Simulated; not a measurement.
# ClNO: the cost of one run

Computed with an electronic-structure code, driven from Python. Level of theory: PBE0+D3(BJ)/6-31G*.

### Step 1. Starting point

Bond lengths: O1–N2 1.235 Å, N2–Cl3 1.728 Å. Angles: O1–N2–Cl3 111.0°.

The script holds or builds the structure itself.

### Step 2. The code

opt_clno.py

```python
"""Relax the ClNO molecule."""

import itertools
import warnings

import dft
from ase import Atoms
from ase.data import atomic_numbers, covalent_radii
import numpy as np

config = {
    "basis": "6-31G*",
    "functional": "pbe0",
    "vdw": "d3bj",
}

warnings.simplefilter("ignore", dft.DeckWarning)

atoms = Atoms(["O", "N", "Cl"], positions=[
    (-1.1148, -0.3273, 0.0),
    (-0.2255, 0.5297, 0.0),
    (1.3403, -0.2024, 0.0),
])
system = dft.Crystal.molecule_from_ase(atoms)

calc = (
    system.calculation()
    .basis(gaussian=config["basis"])
    .functional(config["functional"], dispersion=config["vdw"])
)
symbols = [site.symbol for site in system.cartesian_sites]
start = np.array([site.position_ang for site in system.cartesian_sites], dtype=float)
def progress(event):
    if event["event"] == "relax_step":
        row = event["data"]
        print(f"step {row['step']:3d}  E = {row['lagrangian_ev']:.6f} eV  largest force component {row['allowed_force_max_ev_ang']:.4f} eV/A")


r = calc.relax(force_tolerance=0.01).session().plan().execute(on_event=progress).report
end = np.array(r["positions_ang"])

print("reference energy %16.6f eV" % r["reference_energy_ev"])
print("total energy     %16.6f eV" % r["free_energy_ev"])
print("occupied orbitals outside the frozen core (up, down):", r["n_occupied"], " frozen:", r["n_frozen"], " virtual:", r["n_virtual"])

# pairs closer than 1.2 times the sum of covalent radii, before or after
radius = [covalent_radii[atomic_numbers[s]] for s in symbols]
span = lambda where, i, j: np.linalg.norm(where[i] - where[j])
bonded = [(i, j) for i, j in itertools.combinations(range(len(symbols)), 2) if min(span(start, i, j), span(end, i, j)) < 1.2 * (radius[i] + radius[j])]
print("pair        before    after (A)")
for i, j in bonded:
    print(f"{symbols[i]}{i}-{symbols[j]}{j}".ljust(10), f"{span(start, i, j):8.4f} {span(end, i, j):8.4f}")
for first, second in list(itertools.combinations(bonded, 2)):
    shared = set(first) & set(second)
    if shared and symbols[(j := shared.pop())] != "H":
        i, k = sorted((set(first) | set(second)) - {j})
        u, v = end[i] - end[j], end[k] - end[j]
        angle = np.degrees(np.arccos(np.clip(u @ v / np.linalg.norm(u) / np.linalg.norm(v), -1, 1)))
        print(f"final angle {symbols[i]}{i}-{symbols[j]}{j}-{symbols[k]}{k}: {angle:.2f} deg")

charges = r["charge_distribution"]
print("dipole moment", round(4.803205 * float(np.linalg.norm(charges["dipole_moment_e_ang"])), 3), "D")
print("Mulliken:", [(s, round(q, 3)) for s, q in zip(symbols, charges["mulliken_charges_e"])])
```

### Step 3. What the engine is handed

The package turns the script's settings into the engine's input:

```yaml
crystal:
  periodic: [false, false, false]
  atoms:
    - { symbol: O, position_ang: [-1.1148, -0.3273, 0.0] }
    - { symbol: "N", position_ang: [-0.2255, 0.5297, 0.0] }
    - { symbol: Cl, position_ang: [1.3403, -0.2024, 0.0] }
basis:
  gaussian:
    orbitals: "6-31G*"
hamiltonian:
  xc: pbe0
  dispersion: d3bj
relax:
  f_tol: 0.01
```

### Step 4. Running it

Command:

```bash
> python opt_clno.py
```

**Question.** How long does this script take on 1 thread of Arm Neoverse V1, shared host, and how much memory does it need?

About 7.1 s, with a peak of 0.18 GiB.
